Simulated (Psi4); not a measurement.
**UM06-L/cc-pVTZ run of PH (SMILES [PH])**

What is the vertical ionisation energy of PH at UM06-L/cc-pVTZ? 

The calculation is run with Psi4 1.11.

2 further runs of the same task are left out: 1 that didn't finish, 1 set aside as unsound or not needed.

**What is known from experiment.**

The values here are for the free PH radical in the gas phase and its deuterated form PD, all taken from reference works. For the X ³Σ⁻ ground state, an equilibrium P–H bond length of 1.422 Å is tabulated [2]. Rotational analysis of the emission bands of ³¹P²H gives r₀ = 1.429 Å in the same state and 1.461 Å in the excited A ³Π state [3], so the bond lengthens by 0.032 Å on excitation. The r₀ values are effective lengths for the lowest vibrational level and include zero-point motion, which makes them longer than the equilibrium length by roughly 0.01 Å.

The rotational constants B₀, from the electronic emission spectrum, are 8.412 cm⁻¹ (X ³Σ⁻) and 8.025 cm⁻¹ (A ³Π) for ³¹P¹H, and 4.363 and 4.175 cm⁻¹ for the same two states of ³¹P²H [3]. Deuteration nearly halves B₀ because it almost doubles the reduced mass, while the drop from X to A in both isotopologues reflects the longer bond of the excited state. These constants also refer to the lowest vibrational level, and so lie slightly below the equilibrium constants.

The harmonic frequency ωₑ of the ground state is tabulated as 2380 cm⁻¹ [2], but this is an old value, and later measurements give about 2365 cm⁻¹. The electron affinity of the neutral radical is 1.03 eV [1].

Sources

[1] a printed reference work, on molecular dipole moments, polarizabilities and electron affinities
[2] a printed reference work, on ab initio calculations of small molecule properties
[3] a printed reference work, on spectroscopic constants of diatomic molecules

The runs below aren't set against these values.

## Step 1: The system as given

PH has 2 atoms, charge 0, and is taken as a triplet. As SMILES, `[PH]`. The shape is that of a PBE0-D4/def2-TZVP optimisation.

Bond lengths: P1–H2 1.428 Å.

## Step 2: A single-point energy at UM06-L/cc-pVTZ

Input file job.inp:

```
memory 2200 MB

molecule {
  0 3
  P      0.00000000     0.00000000    -0.02760890
  H      0.00000000     0.00000000     2.67146803
  units bohr
  symmetry c1
  no_reorient
  no_com
}

set reference uks
set puream true
set e_convergence 1e-09
set d_convergence 1e-08
set scf_type pk
set dft_radial_points 99
set dft_spherical_points 590
set maxiter 100

energy_value, wavefunction = energy("m06-l/cc-pVTZ", return_wfn=True)
oeprop(wavefunction, "DIPOLE", "QUADRUPOLE", "MULLIKEN_CHARGES")
```

Launch:

```sh
$ psi4 -i job.inp -o job.out -n 1
```

job.out:

```text
[...]
  Running in c1 symmetry.
[...]
  Nuclear repulsion =    5.557455526100917
[...]
  Multiplicity = 3
[...]
  Nalpha       = 9
  Nbeta        = 7
[...]
    Number of basis functions: 48
[...]
   @UKS iter   1:  -341.85824522981613   -3.15457e-01   5.13436e-03 ADIIS/DIIS
[...]
   @UKS iter  10:  -341.88160281513592   -1.25056e-12   5.70655e-09 DIIS
[...]
   @S^2 Observed:                2.009846458E+00
[...]
    Orbital Energies [Eh]
    ---------------------
    Alpha Occupied:
       1A    -76.793200     2A     -6.533396     3A     -4.647688
       4A     -4.647688     5A     -4.640905     6A     -0.593216
       7A     -0.325293     8A     -0.231297     9A     -0.231297
    Alpha Virtual:
      10A      0.020109    11A      0.183023    12A      0.225608
      13A      0.225608    14A      0.235197    15A      0.235197
      16A      0.278805    17A      0.279985    18A      0.279985
      19A      0.393332    20A      0.553941    21A      0.806360
      22A      0.806360    23A      1.050388    24A      1.236579
      25A      1.236581    26A      1.241718    27A      1.241718
[...]
  @UKS Final Energy:  -341.88160281513592
   => Energetics <=
    Nuclear Repulsion Energy =              5.5574555261009166
    One-Electron Energy =                -483.3502996692474198
    Two-Electron Energy =                 159.4719316430358731
    DFT Exchange-Correlation Energy =     -23.5606903150252620
    Empirical Dispersion Energy =           0.0000000000000000
    VV10 Nonlocal Energy =                  0.0000000000000000
    Total Energy =                       -341.8816028151359205
[...]
 Multipole Moments:
 ------------------------------------------------------------------------------------
     Multipole            Electronic (a.u.)      Nuclear  (a.u.)        Total (a.u.)
 ------------------------------------------------------------------------------------
 L = 1.  Multiply by 2.5417464519 to convert [e a0] to [Debye]
 Dipole X            :         -0.0000000            0.0000000           -0.0000000
 Dipole Y            :         -0.0000000            0.0000000           -0.0000000
 Dipole Z            :         -2.0643456            2.2573345            0.1929889
 Magnitude           :                                                    0.1929889
 L = 2.  Multiply by 1.3450342976 to convert [e a0^2] to [Debye ang]
 Quadrupole XX       :        -10.4410361            0.0000000          -10.4410361
 Quadrupole XY       :          0.0000000            0.0000000            0.0000000
[...]
  Mulliken Charges: (a.u.)
   Center  Symbol    Alpha    Beta     Spin     Total
       1     P     8.58221  6.51667  2.06553 -0.09888
       2     H     0.41779  0.48333 -0.06553  0.09888
   Total alpha =  9.00000, Total beta =  7.00000, Total charge = -0.00000
    Psi4 run time: 0:00:15.22
```

Run time: 18 s. Hardware: 1 thread of Intel Xeon at 2.50GHz (Skylake/Cascade Lake), shared host; peak memory 0.79 GiB.

## Step 3: The doublet cation: energy and gradient at UM06-L/cc-pVTZ

Input file job.dat:

```
memory 2200 mb

molecule {
  1 2
  P
  H 1 1.42829
  units angstrom
  symmetry c1
  no_reorient
  no_com
}

set {
  basis cc-pVTZ
  reference uks
  puream true
  e_convergence 1e-09
  d_convergence 1e-08
  scf_type pk
  dft_radial_points 99
  dft_spherical_points 590
  maxiter 100
}

result, w = gradient("m06-l", return_wfn=True)
oeprop(w, "QUADRUPOLE", "MULLIKEN_CHARGES", "DIPOLE")
print_variables()
```

Launch:

```sh
$ psi4 -n 1 job.dat job.out
```

job.out:

```text
[...]
  Running in c1 symmetry.
[...]
  Nuclear repulsion =    5.557455530774563
[...]
  Multiplicity = 2
[...]
  Nalpha       = 8
  Nbeta        = 7
[...]
    Number of basis functions: 48
[...]
   @UKS iter   1:  -341.49292852836692    4.98598e-02   3.73021e-03 DIIS/ADIIS
[...]
   @UKS iter  11:  -341.50629139981402   -1.19371e-12   6.79388e-09 DIIS
[...]
   @S^2 Observed:                7.560091314E-01
[...]
  @UKS Final Energy:  -341.50629139981402
   => Energetics <=
    Nuclear Repulsion Energy =              5.5574555307745630
    One-Electron Energy =                -477.4890546911267393
    Two-Electron Energy =                 153.6880555794499799
    DFT Exchange-Correlation Energy =     -23.2627478189118833
    Empirical Dispersion Energy =           0.0000000000000000
    VV10 Nonlocal Energy =                  0.0000000000000000
    Total Energy =                       -341.5062913998140175
[...]
  -Total Gradient:
     Atom            X                  Y                   Z
    ------   -----------------  -----------------  -----------------
       1       -0.000000000001    -0.000000000000     0.001189699233
       2       -0.000000000000     0.000000000000    -0.001212452684
[...]
 Multipole Moments:
 ------------------------------------------------------------------------------------
     Multipole            Electronic (a.u.)      Nuclear  (a.u.)        Total (a.u.)
 ------------------------------------------------------------------------------------
 L = 1.  Multiply by 2.5417464519 to convert [e a0] to [Debye]
 Dipole X            :          0.0000000            0.0000000            0.0000000
 Dipole Y            :          0.0000000            0.0000000            0.0000000
 Dipole Z            :         -1.0252610            1.3381952            0.3129342
 Magnitude           :                                                    0.3129342
 L = 2.  Multiply by 1.3450342976 to convert [e a0^2] to [Debye ang]
 Quadrupole XX       :         -7.6860349            0.0000000           -7.6860349
 Quadrupole XY       :          0.8084501            0.0000000            0.8084501
[...]
  Mulliken Charges: (a.u.)
   Center  Symbol    Alpha    Beta     Spin     Total
       1     P     7.59891  6.56612  1.03279  0.83498
       2     H     0.40109  0.43388 -0.03279  0.16502
   Total alpha =  8.00000, Total beta =  7.00000, Total charge =  1.00000
  Variable Map:
  ----------------------------------------------------------------------------
  "CURRENT ENERGY"              =>    -341.506291399814
  "CURRENT REFERENCE ENERGY"    =>    -341.506291399814
  "DD SOLVATION ENERGY"         =>       0.000000000000
  "DFT FUNCTIONAL TOTAL ENERGY" =>    -341.506291399814
[...]
```

Run time: 25 s. Hardware: 1 thread of Intel Xeon at 2.50GHz (Skylake/Cascade Lake), shared host; peak memory 0.79 GiB.

## Step 4: Outcome

Level: UM06-L/cc-pVTZ.

| quantity | value |
| --- | --- |
| triplet PH: total energy | -341.88160 Eh |
| triplet PH: dipole moment | 0.49 D |
| triplet PH: HOMO energy (highest over α and β) | -6.29 eV |
| triplet PH: LUMO energy (lowest over α and β) | -3.84 eV |
| triplet PH: ⟨S²⟩ | 2.010 |
| doublet cation: total energy | -341.50629 Eh |
| doublet cation: HOMO energy (highest over α and β) | -14.66 eV |
| doublet cation: LUMO energy (lowest over α and β) | -13.87 eV |
| doublet cation: ⟨S²⟩ | 0.756 |
| doublet cation: largest force on an atom | 0.062 eV/Å |
| vertical ionisation energy (to the doublet cation) | 10.213 eV |

The vertical ionisation energy comes to 10.21 eV (985 kJ/mol).
